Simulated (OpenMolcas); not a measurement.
# CCSD(T)/pcseg-2 run of KCl (SMILES [Cl][K])

Aim: the vertical ionisation energy of KCl at CCSD(T)/pcseg-2, from 2 runs. 

Program for the calculation: OpenMolcas 26.06.

7 further runs of the same task are left out: 7 set aside as unsound or not needed.

**Experimental background.**

The values below come from reference works and describe the KCl monomer, not the dimer that also occurs in the vapour, nor the solid.

Thermochemistry gives the enthalpy of formation from the elements as −214.7 ± 0.4 kJ/mol at 298 K and −212.9 ± 0.4 kJ/mol at 0 K [2]. An older compilation has −215.9 kJ/mol [1]. For the bond energy, compiled thermochemical data give 101.5 kcal/mol at 298 K, for dissociation into gaseous K and Cl atoms [4]. The same figure appears elsewhere [5], beside an experimental bond energy of 101.7 kcal/mol [6]. To turn the 298 K value into a static well depth, one subtracts roughly 0.6 kcal/mol of thermal enthalpy and adds roughly 0.4 kcal/mol of zero-point energy, and a calculation without spin-orbit coupling gives a depth greater by a further 0.8 kcal/mol or so, because it misses the lowering of the chlorine atom's ground level.

Measurements of molecular geometry give an equilibrium distance of 266.7 pm for K³⁵Cl [7], also quoted as 0.267 nm [8].

Vibrational measurements place the stretch of K³⁵Cl at 279.8 cm⁻¹, labelled a fundamental [7]. The number is probably the harmonic constant instead, and is best compared with a computed harmonic wavenumber.

Measurements of the electric dipole moment give 34.28 × 10⁻³⁰ C m for K³⁵Cl [7]; other entries are 10.27 D [9] and 10.3 D [10]. Converted to the same unit, the three agree to about 0.01 D once rounding is allowed for.

Nuclear quadrupole coupling at ³⁵Cl has a magnitude of only 0.04 MHz [11], an old value given to one figure. It is tiny beside the coupling of covalently bound chlorine, as expected for a nearly spherical chloride ion.

Ionisation and electron-attachment energetics give a first ionisation energy of 8.0 ± 0.4 eV, marked as less certain [2], and an electron affinity of 0.582 ± 0.01 eV [3]. The former is thus much the looser constraint on a calculation.

Sources

[1] a printed reference work, on thermodynamic formation data of inorganic substances
[2] a printed reference work, on gas-phase ionization energies and ion thermochemistry of chlorine compounds
[3] a printed reference work, on electron affinities of molecules and radicals
[4] a printed reference work, on bond dissociation energies of gaseous molecules
[5] a printed reference work, on lone pairs, electronegativity and diatomic bond energies
[6] a printed reference work, on polar covalence and bond energies of gaseous halides
[7] a printed reference work, on ionic bonding in gas-phase alkali halide molecules
[8] a printed reference work, on ionic bonding in diatomic molecules
[9] a printed reference work, on bond lengths and dipole moments of small molecules
[10] a printed reference work, on intermolecular forces, dipole moments and molecular polarizabilities
[11] a printed reference work, on nuclear quadrupole coupling in diatomic halides

The runs below aren't set against these values.

## 1. Starting point

KCl has 2 atoms, charge 0, and is taken as a singlet. SMILES: `[Cl][K]`. The shape comes from GFN2-xTB, which is rough for such elements, and wasn't checked as a minimum.

Bond lengths: Cl1–K2 2.579 Å.

## 2. The energy at CCSD(T)/pcseg-2

The input, job.inp:

```
* ClK CCSD(T)
>>> EXPORT MOLCAS_PRINT=2

&GATEWAY
 BASLIB
 $CurrDir
 COORD
 2
 angstrom
 Cl       1.097730      -0.389650       0.553160
 K       -1.097730       0.389650      -0.553160
 BASIS
 pcseg-2
 GROUP
 NoSym

&SEWARD

&SCF
 PRORBITALS
 0

&RASSCF
 FILEORB
 $Project.ScfOrb
 SPIN
 1
 NACTEL
 0 0 0
 INACTIVE
 18
 RAS2
 0
 OUTORBITALS
 Canonical
 ORBLISTING
 Nothing

&MOTRA
 JOBIPH
 FROZEN
 0

&CCSDT
 CCT
 TRIPLES
 2
 ITERATIONS
 50
 EXTRAPOLATION
 5 4
```

The basis set pcseg-2 is read from a file made from the Basis Set Exchange's data (not shown).

On the command line:

```sh
export MOLCAS_MEM=1860
pymolcas job.inp > job.log
```

Log:

```text
--- Start Module: gateway ---
[...]
--- Stop Module: gateway /rc=_RC_ALL_IS_WELL_ ---
[...]
      Basis functions           67
[...]
       Convergence after   9 Iterations
[...]
::    Total SCF energy                              -1058.7437886086
[...]
      Total spin, S                                     0.0000000000
[...]
      Number of active orbitals                  0
[...]
      Spin quantum number                      0.0
[...]
      Active orbitals                            0
[...]
      Number of CSFs                             1
[...]
      Number of root(s) required                 1
[...]
      Convergence after  4 iterations
[...]
      Natural orbitals and occupation numbers for root  1
      ************************************************************************************************************************
      *                                                    Final results                                                     *
      ************************************************************************************************************************
[...]
::    RASSCF root number  1 Total energy:  -1058.74378861
[...]
      Total electronic charge=   36.000000
      Total            charge=   -0.000000
[...]
      Dipole Moment (debye):
      Origin of the operator (angstrom)=   -0.0593    0.0211   -0.0299
                   X= -8.7210E+00               Y=  3.0956E+00               Z= -4.3946E+00           Total=  1.0245E+01
      Quadrupole Moment (debye*angstrom):
[...]
--- Start Module: motra ---
[...]
      *** WARNING: Default frozen orbitals is overwritten by user input.
      *** Default values:  11
[...]
--- Stop Module: motra /rc=_RC_ALL_IS_WELL_ ---
--- Start Module: ccsdt ---
[...]
      Convergence after                    13  Iterations
      Total energy (diff) :   -1059.17634350      -0.00000004
[...]
 METHOD                       : CCSD+T(CCSD)+<T3(1)WT1> = CCSD(T)
[...]
       CCSD     =     -1059.1763434980014
[...]
--- Stop Module: ccsdt /rc=_RC_ALL_IS_WELL_ ---
[...]
```

Wall time 56 s (1 thread of Arm Neoverse V1, shared host); peak memory 0.41 GiB.

## 3. The doublet cation

The input, job.inp:

```
* ClK CCSD(T)

&GATEWAY
 BasLib=$CurrDir
 Coord
 2
 angstrom
 Cl       1.097730      -0.389650       0.553160
 K       -1.097730       0.389650      -0.553160
 Basis=pcseg-2
 Group=NoSym

&SEWARD

&SCF
 UHF
 Charge=1
 Spin=2
 PrOrbitals=0

&RASSCF
 FileOrb=$Project.UnaOrb
 Spin=2
 Nactel=1 0 0
 Inactive=17
 Ras2=1
 OutOrbitals=Canonical
 OrbListing=Nothing

&MOTRA
 JobIph
 Frozen=0

&CCSDT
 CCT
 Triples=3
 Iterations=50
 Extrapolation=5 4
```

The basis set pcseg-2 is read from a file made from the Basis Set Exchange's data (not shown).

On the command line:

```sh
export MOLCAS_MEM=1860
pymolcas job.inp > job.log
```

Log:

```text
--- Start Module: gateway ---
[...]
--- Stop Module: gateway /rc=_RC_ALL_IS_WELL_ ---
[...]
      Basis functions           67
[...]
       Convergence after  20 Iterations
[...]
::    Total SCF energy                              -1058.4624164212
[...]
      Total spin, S                                     0.5044612763
[...]
      Number of active orbitals                  1
[...]
      Spin quantum number                      0.5
[...]
      Active orbitals                            1
[...]
      Number of CSFs                             1
[...]
      Number of root(s) required                 1
[...]
      Convergence after  7 iterations
[...]
      printout of CI-coefficients larger than  0.05 for root  1
      energy=   -1058.456956
      conf/sym  1     Coeff  Weight
             1  u   1.00000 1.00000
      Natural orbitals and occupation numbers for root  1
      sym 1:   1.000000
      ************************************************************************************************************************
      *                                                    Final results                                                     *
[...]
::    RASSCF root number  1 Total energy:  -1058.45695599
[...]
      Total electronic charge=   35.000000
      Total            charge=    1.000000
[...]
      Dipole Moment (debye):
      Origin of the operator (angstrom)=   -0.0593    0.0211   -0.0299
                   X= -4.1999E+00               Y=  1.4908E+00               Z= -2.1164E+00           Total=  4.9336E+00
      Center of Charge (angstrom)
[...]
--- Start Module: motra ---
[...]
      *** WARNING: Default frozen orbitals is overwritten by user input.
      *** Default values:  11
[...]
--- Stop Module: motra /rc=_RC_ALL_IS_WELL_ ---
--- Start Module: ccsdt ---
[...]
      Convergence after                    12  Iterations
      Total energy (diff) :   -1058.86353615      -0.00000004
[...]
 METHOD                       : CCSD+T(CCSD)+<T3(1)WT1>+<T3(1)UT2> = CCSD(T)
[...]
       CCSD     =     -1058.8635361460499
[...]
--- Stop Module: ccsdt /rc=_RC_ALL_IS_WELL_ ---
[...]
```

Run time: 53 s. Hardware: 1 thread of Arm Neoverse V1, shared host; peak memory 0.41 GiB.

## 4. Summary of results

Level: CCSD(T)/pcseg-2.

| quantity | value |
| --- | --- |
| singlet KCl: total energy | -1059.18706 Eh |
| singlet KCl: dipole moment (mean-field density) | 10.24 D |
| singlet KCl: HOMO energy (Hartree–Fock orbitals) | -9.29 eV |
| singlet KCl: LUMO energy (Hartree–Fock orbitals) | -0.11 eV |
| singlet KCl: HOMO–LUMO gap (Hartree–Fock orbitals) | 9.17 eV |
| singlet KCl: correlation energy | -443.3 mEh |
| singlet KCl: (T) correction | -10.71 mEh |
| doublet cation: total energy | -1058.87242 Eh |
| doublet cation: (T) correction | -8.89 mEh |
| vertical ionisation energy (to the doublet cation) | 8.562 eV |

What this shows: Removing an electron at fixed nuclei costs 8.56 eV (197 kcal/mol). The triples (singlet KCl) make up 2.4 % of the correlation energy.
